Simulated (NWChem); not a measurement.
**One shape, several levels: PF5 (SMILES FP(F)(F)(F)F)**

We compute a comparison of 3 runs (HF/STO-3G, HF/3-21G, B3LYP/6-31G*) of PF5. 

The results are computed with NWChem 7.3.0.

**Experimental background.**

Phosphorus pentafluoride is a trigonal bipyramidal molecule with two axial and three equatorial fluorine atoms; the values below are compiled ones for the gas. Gas electron diffraction gives P–F distances of $1.577\ \text{Å}$ for the axial bonds and $1.534\ \text{Å}$ for the equatorial bonds [6], a difference of $0.043\ \text{Å}$.

The vibrational fundamentals include $\nu_1 = 816\ \text{cm}^{-1}$ and $\nu_3 = 947\ \text{cm}^{-1}$ [1]. The average dipole polarizability in the ground state is $6.10 \times 10^{-24}\ \text{cm}^3$ [5]. Against a static calculation, vibrational averaging lengthens the diffraction distances slightly, anharmonicity lowers the stretching fundamentals by roughly 1%, and any vibrational part of the polarizability adds to the electronic part.

The $^{19}\text{F}$ NMR shift is $-72\ \text{ppm}$ relative to $\text{CFCl}_3$ [7]. Axial and equatorial fluorines exchange rapidly on the NMR timescale, so this shift is an average over both kinds of site.

For the standard enthalpy of formation of the gas from the elements, reference works give $-1594.4\ \text{kJ/mol}$ [4], $-1593\ \text{kJ/mol}$ [3] and an older value of $-1576.95\ \text{kJ/mol}$ [2]. The last is less negative than the first by $17.45\ \text{kJ/mol}$, which is close to the enthalpy difference between white and red phosphorus. The two figures may therefore refer to different forms of the element, and a calculated enthalpy should be compared with them only after the reference form has been matched.

Sources

[1] a printed reference work, on rotational constants, vibrational frequencies and rotation barriers of molecules
[2] a printed reference work, on standard thermochemical data of inorganic and organic substances
[3] a printed reference work, on group V pentafluorides as organic fluorinating agents
[4] a printed reference work, on standard thermochemical data of inorganic substances
[5] a printed reference work, on average electric dipole polarizabilities of molecules
[6] a printed reference work, on gas-phase molecular structures of inorganic molecules
[7] a printed reference work, on NMR chemical shifts and coupling constants of heteronuclei

This is context; the session makes no direct comparison.

## 1. The system as given

PF5 has 6 atoms, charge 0, and is taken as a singlet. SMILES: `FP(F)(F)(F)F`. Geometry: relaxed at GFN2-xTB.

Bond lengths: P1–F2 1.589 Å, P1–F3 1.589 Å, P1–F4 1.560 Å, P1–F5 1.560 Å, P1–F6 1.559 Å. Angles: F2–P1–F3 179.9°, F2–P1–F4 90.0°, F2–P1–F5 89.9°, F2–P1–F6 90.1°, F3–P1–F4 90.0°, F3–P1–F5 90.0°, F3–P1–F6 90.0°, F4–P1–F5 120.1°, F4–P1–F6 119.9°, F5–P1–F6 120.0°.

## 2. Energy and forces at HF/STO-3G (run 1)

Contents of run.nw:

```
start run
title "F5P gradient"
memory stack 880 mb heap 220 mb global 1100 mb
charge 0

geometry noautosym nocenter noautoz
  P       -0.000180      -0.000220      -0.000370
  F       -0.017350      -0.004100       1.588810
  F        0.017120       0.007050      -1.588900
  F        1.559220       0.009170       0.017210
  F       -0.790080       1.344790      -0.002840
  F       -0.768720      -1.356690      -0.013910
end

basis spherical bse
  * library STO-3G
end

scf
  thresh 1e-08
  maxiter 80
end

task scf gradient
```

Command:

```bash
nwchem run.nw > run.out
```

The program printed:

```text
[...]
  functions       =    34
[...]
  wavefunction    = RHF
[...]
         Total SCF energy =   -826.985625976932
      One-electron energy =  -1964.550549333501
      Two-electron energy =    733.608647285934
 Nuclear repulsion energy =    403.956276070635
        Time for solution =      1.1s
[...]
                         RHF ENERGY GRADIENTS
    atom               coordinates                        gradient
                 x          y          z           x          y          z
   1 P      -0.000340  -0.000416  -0.000699   -0.000133  -0.000752  -0.000691
   2 F      -0.032787  -0.007748   3.002416    0.000390   0.000389  -0.031830
   3 F       0.032352   0.013323  -3.002586   -0.000332  -0.000120   0.032295
   4 F       2.946499   0.017329   0.032522   -0.046495  -0.000275  -0.000414
   5 F      -1.493035   2.541285  -0.005367    0.023485  -0.039931   0.000321
   6 F      -1.452670  -2.563772  -0.026286    0.023085   0.040689   0.000321
[...]
```

It took 2 s on 1 thread of Intel Xeon 6975P-C (Granite Rapids), shared host; peak memory 0.096 GiB.

## 3. Energy and gradient at HF/3-21G (run 2)

Contents of job.xyz:

```xyz
6
F5P hf
P     -0.000180    -0.000220    -0.000370
F     -0.017350    -0.004100     1.588810
F      0.017120     0.007050    -1.588900
F      1.559220     0.009170     0.017210
F     -0.790080     1.344790    -0.002840
F     -0.768720    -1.356690    -0.013910
```

Contents of job.nw:

```
start job
title "F5P hf"
memory 2200 mb
geometry noautosym nocenter noautoz
   load job.xyz
end
basis spherical bse
   * library 3-21G
end
scf
   thresh 1e-08
   maxiter 80
   print medium
end
task scf gradient
```

Command:

```bash
nwchem job.nw > job.out
```

The program printed:

```text
[...]
  functions       =    58
[...]
  wavefunction    = RHF
[...]
         Total SCF energy =   -833.580088966750
      One-electron energy =  -1963.599260962719
      Two-electron energy =    726.062895925333
 Nuclear repulsion energy =    403.956276070635
        Time for solution =      1.2s
[...]
                         RHF ENERGY GRADIENTS
    atom               coordinates                        gradient
                 x          y          z           x          y          z
   1 P      -0.000340  -0.000416  -0.000699   -0.000177  -0.000677  -0.000704
   2 F      -0.032787  -0.007748   3.002416    0.000227   0.000344  -0.016376
   3 F       0.032352   0.013323  -3.002586   -0.000162  -0.000072   0.016824
   4 F       2.946499   0.017329   0.032522   -0.022532  -0.000174  -0.000142
   5 F      -1.493035   2.541285  -0.005367    0.011333  -0.019252   0.000293
   6 F      -1.452670  -2.563772  -0.026286    0.011310   0.019830   0.000104
[...]
```

Wall time 2 s (1 thread of Intel Xeon 6975P-C (Granite Rapids), shared host); peak memory 0.096 GiB.

## 4. Energy and forces at B3LYP/6-31G(d) (Cartesian functions) (run 3)

Edit job.xyz of step 3 so:

```diff
@@ -1,3 +1,3 @@
 6
-F5P hf
+F5P gradient
 P     -0.000180    -0.000220    -0.000370
```

Contents of run.py:

```python
from ase.io import read
from ase.calculators.nwchem import NWChem

atoms = read('job.xyz')

calc = NWChem(
    label='job',
    theory='dft',
    memory='2200 mb',
    basis='6-31G*',
    dft={'xc': 'b3lyp', 'mult': '1', 'grid': 'fine', 'convergence': 'energy 1e-08', 'iterations': '100', 'mulliken': None},
)
atoms.calc = calc

forces = atoms.get_forces()
print("Total energy (eV):", round(atoms.get_potential_energy(), 6))
print("forces (eV/A):")
for s, f in zip(atoms.symbols, forces):
    print(f"{s:2s} {f[0]:10.5f} {f[1]:10.5f} {f[2]:10.5f}")
print("dipole (e A):", atoms.get_dipole_moment().round(4))
```

Command:

```bash
export ASE_NWCHEM_COMMAND="nwchem PREFIX.nwi > PREFIX.nwo"
python run.py
```

The program printed:

```text
Total energy (eV): -22875.95941
forces (eV/A):
P     0.00802    0.02520    0.02725
F    -0.00627   -0.01594    0.35142
F     0.00293    0.00154   -0.36592
F     0.42845    0.00365   -0.00051
F    -0.21551    0.36443   -0.01332
F    -0.21762   -0.37888    0.00113
dipole (e A): [-0.0004 -0.001  -0.0013]
```

The calculator wrote job.nwi:

```
title "job"

permanent_dir job

scratch_dir job

start job

geometry units angstrom nocenter noautosym noautoz
  P  -1.8000000000000001e-04 -2.2000000000000001e-04 -3.6999999999999999e-04
  F  -1.7350000000000001e-02 -4.1000000000000003e-03 1.5888100000000001e+00
  F  1.7120000000000000e-02 7.0499999999999998e-03 -1.5889000000000000e+00
  F  1.5592200000000001e+00 9.1699999999999993e-03 1.7210000000000000e-02
  F  -7.9008000000000000e-01 1.3447899999999999e+00 -2.8400000000000001e-03
  F  -7.6871999999999996e-01 -1.3566900000000000e+00 -1.3910000000000000e-02
end

memory 2200 mb

basis noprint
   * library 6-31G*
end

dft
  xc b3lyp
  mult 1
  grid fine
  convergence energy 1e-08
  iterations 100
  mulliken
end

task dft gradient
```

job.nwo, shortened:

```text
[...]
         Total DFT energy =     -840.676009294906
[...]
  wavefunction    = closed shell
                         DFT ENERGY GRADIENTS
    atom               coordinates                        gradient
                 x          y          z           x          y          z
   1 P      -0.000340  -0.000416  -0.000699   -0.000156  -0.000490  -0.000530
   2 F      -0.032787  -0.007748   3.002416    0.000122   0.000310  -0.006834
   3 F       0.032352   0.013323  -3.002586   -0.000057  -0.000030   0.007116
   4 F       2.946499   0.017329   0.032522   -0.008332  -0.000071   0.000010
   5 F      -1.493035   2.541285  -0.005367    0.004191  -0.007087   0.000259
   6 F      -1.452670  -2.563772  -0.026286    0.004232   0.007368  -0.000022
[...]
```

Wall time 13 s (1 thread of Intel Xeon 6975P-C (Granite Rapids), shared host); peak memory 0.12 GiB.

## 5. Overview of the runs

| run | level | Cartesian functions | iteration cap | energy (Eh) | dipole moment (D) | HOMO energy (eV) | LUMO energy (eV) | wall time |
| --- | --- | --- | --- | --- | --- | --- | --- | --- |
| 1 | HF/STO-3G | no | 80 | -826.985626 | 0.01 | -10.89 | 11.10 | 2 s |
| 2 | HF/3-21G | no | 80 | -833.580089 | 0.01 | -17.92 | 4.73 | 2 s |
| 3 | B3LYP/6-31G* (Cartesian functions) | yes | 100 | -840.676009 | 0.01 | -11.26 | 0.26 | 13 s |

## 6. What came out

| quantity | value |
| --- | --- |
| run 3: total energy | -840.67601 Eh |
| run 3: dipole moment | 0.01 D |
| run 3: HOMO energy | -11.26 eV |
| run 3: LUMO energy | 0.26 eV |
| run 3: HOMO–LUMO gap | 11.52 eV |
| run 3: largest force on an atom | 0.437 eV/Å |

What this shows: The HOMO–LUMO gap runs from 11.52 eV (B3LYP/6-31G*) to 22.65 eV (HF/3-21G). The two ends differ in method and basis. In run 1 the basis is minimal, so the values are rough. All runs together took 17 s, the longest 13 s.
